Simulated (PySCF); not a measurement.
# P2 (diphosphorus) at HF/6-311G(d) (density fitting with aug-cc-pvtz-jkfit, Cartesian functions)

Aim: the electrostatic solvation energy at fixed shape (SS(V)PE, pyridine) of P2 (diphosphorus) at HF/6-311G* (density fitting with aug-cc-pvtz-jkfit, Cartesian functions), from 2 runs. 

The calculation is run with PySCF 2.14.0.

4 further runs of the same task are left out: 1 that didn't finish, 3 set aside as unsound or not needed.

**Experimental background.**

Diphosphorus, P₂: measured properties of the free molecule

All the values here are for P₂ in the gas and are taken from reference works.

Spectroscopy gives the geometry and the vibration of the molecule in its electronic ground state, X ¹Σg⁺. Ultraviolet spectroscopy puts the equilibrium P–P distance at 1.8931 Å [8]. Other compiled equilibrium distances are 1.8939 Å [5] and 1.89 Å [7], so the two more closely quoted lengths differ by 0.0008 Å. The harmonic vibrational constant ωₑ is given as 780.89 cm⁻¹ [5] and 780.8 cm⁻¹ [7]. Both are harmonic constants, to be compared with a calculated harmonic frequency; the observed fundamental lies a few cm⁻¹ lower because the bond is anharmonic.

Ionisation of the neutral molecule requires 10.53 eV [9] or 10.56 eV [7], a difference of 0.03 eV.

For dissociation into two phosphorus atoms, the energy D₀ of the ground state is 5.031 eV [5]. A second compilation gives a dissociation energy of 5.03 eV [6], and a third gives a P–P bond energy of 117 kcal/mol [4], or about 5.1 eV. D₀ is counted from the lowest vibrational level, so the well depth from a static calculation has to be reduced by the zero-point energy, about 0.05 eV, before the two are compared.

Thermochemical data give the enthalpy of formation of the gas from white phosphorus. The compiled values are 144.0 ± 2 kJ/mol at 298.15 K [3] and 143.65 ± 2.1 kJ/mol [1], which agree well within their uncertainties. An older value, 33.82 kcal/mol at 298.15 K [2], is lower by roughly 2 kJ/mol. White phosphorus is not the most stable form of the element, and a calculation that takes black phosphorus as its reference should give a larger enthalpy of formation.

Sources

[1] a printed reference work, on standard thermodynamic properties of minerals and elements
[2] a printed reference work, on heats and free energies of formation of compounds
[3] a printed reference work, on standard thermochemical values of elements and compounds
[4] a printed reference work, on lone pairs, electronegativity and diatomic bond energies
[5] a printed reference work, on spectroscopic constants of diatomic molecules
[6] a printed reference work, on electron affinities and diatomic molecule dissociation energies
[7] a printed reference work, on atomic polarizabilities and spectroscopic constants of diatomic molecules
[8] a printed reference work, on gas-phase molecular structures of inorganic molecules
[9] a printed reference work, on ionic radii, ionisation potentials and electron affinities

This is context; the session makes no direct comparison.

## 1. The structure to begin with

The species is P2 (2 atoms), meant as a singlet with charge 0. As SMILES, `P#P`. Geometry: the measured bond length.

Bond lengths: P1–P2 1.893 Å.

## 2. The energy at HF/6-311G(d) (density fitting with aug-cc-pvtz-jkfit, Cartesian functions)

Input file job.py:

```python
from pyscf import gto, scf

system = gto.M(
    atom='P 0.000000 0.000000 0.000000; P 0.000000 0.000000 1.893400',
    max_memory=1860,
    cart=True,
    basis='6-311g*',
    charge=0,
    verbose=3,
)

calc0 = scf.RHF(system)
calc0 = calc0.density_fit(auxbasis='aug-cc-pvtz-jkfit')
calc0.kernel()

e_tot = calc0.e_tot
print('E(%s) = %.9f' % ('HF', e_tot))
```

Launch:

```
$ OMP_NUM_THREADS=1 python job.py
```

What it wrote:

```text
converged SCF energy = -681.45908589225
E(HF) = -681.459085892
```

It took 1.1 s on 1 thread of Arm Neoverse V1, shared host; peak memory 0.11 GiB.

## 3. The energy at HF/6-311G(d) (density fitting with aug-cc-pvtz-jkfit, Cartesian functions, SS(V)PE pyridine)

Input file job.py:

```python
from pyscf import gto, scf, solvent

molecule = gto.Mole()
molecule.atom = '''
P        0.000000       0.000000       0.000000
P        0.000000       0.000000       1.893400
'''
molecule.max_memory = 1860
molecule.basis = '6-311g*'
molecule.cart = True
molecule.verbose = 3
molecule.spin = 0
molecule.charge = 0
molecule.build()

mf = scf.RHF(molecule)
mf = mf.density_fit(auxbasis='aug-cc-pvtz-jkfit')
mf = mf.PCM()
mf.with_solvent.method = 'SS(V)PE'
mf.with_solvent.eps = 12.978
mf.kernel()

etot = mf.e_tot
print('Final energy', etot)
```

Launch:

```
$ OMP_NUM_THREADS=1 python job.py
```

What it wrote:

```text
WARN: PCM is an experimental feature. It is still in testing.
Features and APIs may be changed in the future.

converged SCF energy = -681.459399760304
Final energy -681.4593997603044
```

Run time: 2.5 s. Hardware: 1 thread of Arm Neoverse V1, shared host; peak memory 0.19 GiB.

## 4. Summary of results

At HF/6-311G* (density fitting with aug-cc-pvtz-jkfit, Cartesian functions):

| quantity | value |
| --- | --- |
| gas phase: total energy | -681.45909 Eh |
| gas phase: dipole moment | 0.00 D |
| gas phase: HOMO energy | -10.20 eV |
| gas phase: LUMO energy | 0.30 eV |
| gas phase: HOMO–LUMO gap | 10.50 eV |
| SS(V)PE, pyridine: total energy | -681.45940 Eh |
| SS(V)PE, pyridine: dipole moment | 0.00 D |
| SS(V)PE, pyridine: HOMO energy | -9.96 eV |
| SS(V)PE, pyridine: LUMO energy | 0.53 eV |
| SS(V)PE, pyridine: HOMO–LUMO gap | 10.48 eV |
| SS(V)PE, pyridine: solvent term in the energy | -0.8 kJ/mol |
| energy change from gas to solvent at fixed shape | -0.009 eV |

What this shows: The solvent model (SS(V)PE, pyridine) lowers the energy by 0.01 eV (−0.8 kJ/mol) at the same shape. It holds the electrostatic part alone, without cavity or dispersion terms.
